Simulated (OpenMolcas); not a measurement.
# SiH (SMILES [SiH]): levels of theory compared

Wanted: a comparison of 3 runs (U-r2SCAN/6-311G, UPBE0/6-311G, ROCCSD(T)/6-311G) of SiH. 

The results are computed with OpenMolcas 26.06.

**Experimental background.**

Silylidyne, SiH: measured properties of the free radical

All values refer to the gas-phase diatomic molecule and, apart from the plasma measurement, describe its ground state. All are taken from reference works.

Electronic spectroscopy gives the rotational constant of the X ²Π state, B_e = 7.500 cm⁻¹ [5]. For ²⁸SiH this constant corresponds to the compiled bond lengths, which are 1.520 Å [2] and 1.521 Å [3].

For the vibration, molecular spectroscopy gives a harmonic wavenumber ω_e of 2045 cm⁻¹ for ²⁸SiH [4], while another compilation has 2041.8 cm⁻¹ [2]. Both are harmonic constants, so they compare directly with a calculated harmonic frequency and not with an anharmonic fundamental.

Laser-induced fluorescence detects the radical in silane or disilane plasmas, where it is excited from X ²Π to A ²Δ at 413 nm [6]. This corresponds to a photon energy of about 3.0 eV.

The compiled dissociation energy D₀ is 3.06 eV [4]. It is counted from the lowest vibrational level, so a well depth calculated without zero-point energy should be larger by roughly 0.13 eV, which far exceeds the last digit quoted.

Compiled thermochemical data give an enthalpy of formation from the elements of 376.6 ± 8.4 kJ/mol at 298 K [1]. That uncertainty, nearly 0.1 eV, limits how closely the value can test a calculated energy.

Sources

[1] a printed reference work, on enthalpies of formation of free radicals
[2] a printed reference work, on ab initio calculations of small molecule properties
[3] a printed reference work, on bond force constants and lengths of diatomic molecules
[4] a printed reference work, on spectroscopic constants of diatomic molecules
[5] a printed reference work, on spectroscopic constants of diatomic molecules
[6] a printed reference work, on laser-induced fluorescence detection of plasma species

The runs below aren't set against these values.

## 1. The structure to begin with

The species is SiH (2 atoms), meant as a doublet with charge 0. SMILES: `[SiH]`. The Si1–H2 distance was set to 2.654 Å, away from the relaxed value.

## 2. The energy at U-r2SCAN/6-311G (run 1)

File mol.input:

```
>>> EXPORT MOLCAS_PRINT=2

&GATEWAY
  BasLib=$CurrDir
  Coord
  2
  angstrom
  Si       0.000000       0.000000      -1.137440
  H        0.000000       0.000000       1.516560
  Basis=6-311G
  Group=NoSym

&SEWARD
  GridInput
  Grid=UltraFine
  End of Grid

&SCF
  UHF
  Spin=2
  KSDFT=2
  1.0 MGGA_X_R2SCAN
  1.0 MGGA_C_R2SCAN
  Thresholds=1e-10 1e-07 1e-07 1e-05
  PrOrbitals=1 1
```

The basis set 6-311G is read from a file made from the Basis Set Exchange's data (not shown).

Command:

```sh
$ export MOLCAS_MEM=1860
$ pymolcas mol.input > mol.log
```

Log:

```text
--- Start Module: gateway ---
[...]
--- Stop Module: gateway /rc=_RC_ALL_IS_WELL_ ---
--- Start Module: seward ---
[...]
      Basis functions           24
--- Stop Module: seward /rc=_RC_ALL_IS_WELL_ ---
--- Start Module: scf ---
[...]
       Convergence after  93 Iterations
[...]
::    Total KS-DFT energy                            -289.8675786331
[...]
      Total spin, S                                     0.6993458742
[...]
      Total electronic charge=   15.000000
      Total            charge=   -0.000000
[...]
      Dipole Moment (debye):
      Origin of the operator (angstrom)=    0.0000    0.0000   -1.0452
                   X=  8.8175E-11               Y=  5.8314E-11               Z= -1.7060E+00           Total=  1.7060E+00
      Quadrupole Moment (debye*angstrom):
[...]
--- Stop Module: scf /rc=_RC_ALL_IS_WELL_ ---
[...]
```

Wall time 22 s (1 thread of Arm Neoverse V2, shared host); peak memory 0.37 GiB.

## 3. The energy at UPBE0/6-311G (run 2)

File mol.inp:

```
&gateway
  baslib=$CurrDir
  coord
  2
  angstrom
  Si       0.000000       0.000000      -1.137440
  H        0.000000       0.000000       1.516560
  basis=6-311G
  group=NoSym

&seward
  gridinput
  Grid=UltraFine
  End of Grid

&scf
  uhf
  spin=2
  ksdft=PBE0
  thresholds=1e-10 1e-07 1e-07 1e-05
  prorbitals=1 1
```

The basis set 6-311G is read from a file made from the Basis Set Exchange's data (not shown).

Command:

```sh
$ export MOLCAS_MEM=1860
$ pymolcas mol.inp > mol.log
```

Log:

```text
--- Start Module: gateway ---
[...]
--- Stop Module: gateway /rc=_RC_ALL_IS_WELL_ ---
--- Start Module: seward ---
[...]
      Basis functions           24
--- Stop Module: seward /rc=_RC_ALL_IS_WELL_ ---
--- Start Module: scf ---
[...]
       Convergence after  19 Iterations
[...]
::    Total KS-DFT energy                            -289.7728127743
[...]
      Total spin, S                                     0.6900300528
[...]
      Total electronic charge=   15.000000
      Total            charge=   -0.000000
[...]
      Dipole Moment (debye):
      Origin of the operator (angstrom)=    0.0000    0.0000   -1.0452
                   X= -4.6147E-16               Y= -5.1002E-16               Z= -1.7897E+00           Total=  1.7897E+00
      Quadrupole Moment (debye*angstrom):
[...]
--- Stop Module: scf /rc=_RC_ALL_IS_WELL_ ---
[...]
```

Run time: 4.2 s. Hardware: 1 thread of Arm Neoverse V2, shared host; peak memory 0.37 GiB.

## 4. The energy at ROCCSD(T)/6-311G (run 3)

File mol.inp:

```
&GATEWAY
  BASLIB=$CurrDir
  COORD
  2
  angstrom
  Si       0.000000       0.000000      -1.137440
  H        0.000000       0.000000       1.516560
  BASIS=6-311G
  GROUP=NoSym

&SEWARD

&SCF
  UHF
  SPIN=2
  THRESHOLDS=1e-10 1e-07 1e-07 1e-05
  PRORBITALS=1 1

&RASSCF
  FILEORB=$Project.UnaOrb
  SPIN=2
  NACTEL=1 0 0
  INACTIVE=7
  RAS2=1
  OUTORBITALS=Canonical
  ORBLISTING=Nothing

&MOTRA
  JOBIPH
  FROZEN=5

&CCSDT
  CCT
  TRIPLES=3
  ITERATIONS=80
  ACCURACY=1e-08
  EXTRAPOLATION=5 4
```

The basis set 6-311G is read from a file made from the Basis Set Exchange's data (not shown).

Command:

```sh
$ export MOLCAS_MEM=1860
$ pymolcas mol.inp > mol.log
```

Log:

```text
--- Start Module: gateway ---
[...]
--- Stop Module: gateway /rc=_RC_ALL_IS_WELL_ ---
[...]
      Basis functions           24
[...]
       Convergence after  23 Iterations
[...]
::    Total SCF energy                               -289.3541261339
[...]
      Total spin, S                                     0.8370736772
[...]
      Number of active orbitals                  1
[...]
      Spin quantum number                      0.5
[...]
      Active orbitals                            1
[...]
      Number of CSFs                             1
[...]
      Number of root(s) required                 1
[...]
      Convergence after 10 iterations
[...]
      printout of CI-coefficients larger than  0.05 for root  1
      energy=    -289.317174
      conf/sym  1     Coeff  Weight
             1  u   1.00000 1.00000
      Natural orbitals and occupation numbers for root  1
      sym 1:   1.000000
      ************************************************************************************************************************
      *                                                    Final results                                                     *
[...]
::    RASSCF root number  1 Total energy:   -289.31717368
[...]
      Total electronic charge=   15.000000
      Total            charge=   -0.000000
[...]
      Dipole Moment (debye):
      Origin of the operator (angstrom)=    0.0000    0.0000   -1.0452
                   X=  1.0019E-07               Y=  7.7806E-09               Z= -3.7366E+00           Total=  3.7366E+00
      Quadrupole Moment (debye*angstrom):
[...]
--- Start Module: motra ---
[...]
      *** WARNING: Default frozen orbitals is overwritten by user input.
      *** Default values:   2
[...]
--- Stop Module: motra /rc=_RC_ALL_IS_WELL_ ---
--- Start Module: ccsdt ---
[...]
      Convergence after                    23  Iterations
      Total energy (diff) :    -289.39659718      -0.00000000
[...]
 METHOD                       : CCSD+T(CCSD)+<T3(1)WT1>+<T3(1)UT2> = CCSD(T)
[...]
       CCSD     =      -289.3965971838921
[...]
--- Stop Module: ccsdt /rc=_RC_ALL_IS_WELL_ ---
[...]
```

It took 2.4 s on 1 thread of Arm Neoverse V2, shared host; peak memory 0.37 GiB.

## 5. Overview of the runs

```tsv
run	level	integration grid	frozen core orbitals	energy (Eh)	dipole moment (D)	HOMO energy (eV)	LUMO energy (eV)	wall time
1	U-r2SCAN/6-311G	UltraFine	–	-289.867579	1.71	-5.24	-4.62	22 s
2	UPBE0/6-311G	UltraFine	–	-289.772813	1.79	-6.00	-3.86	4.2 s
3	ROCCSD(T)/6-311G	–	5	-289.398288	–	–	–	2.4 s
```

## 6. Summary of results

```
             quantity          value
  run 3: total energy  -289.39829 Eh
run 3: (T) correction      -1.69 mEh
```

What this shows: Totals of different functionals can't be ranked against each other. Spin contamination of the reference: run 1 ⟨S²⟩ = 1.19, run 2 ⟨S²⟩ = 1.17. All runs together took 29 s, the longest 22 s.
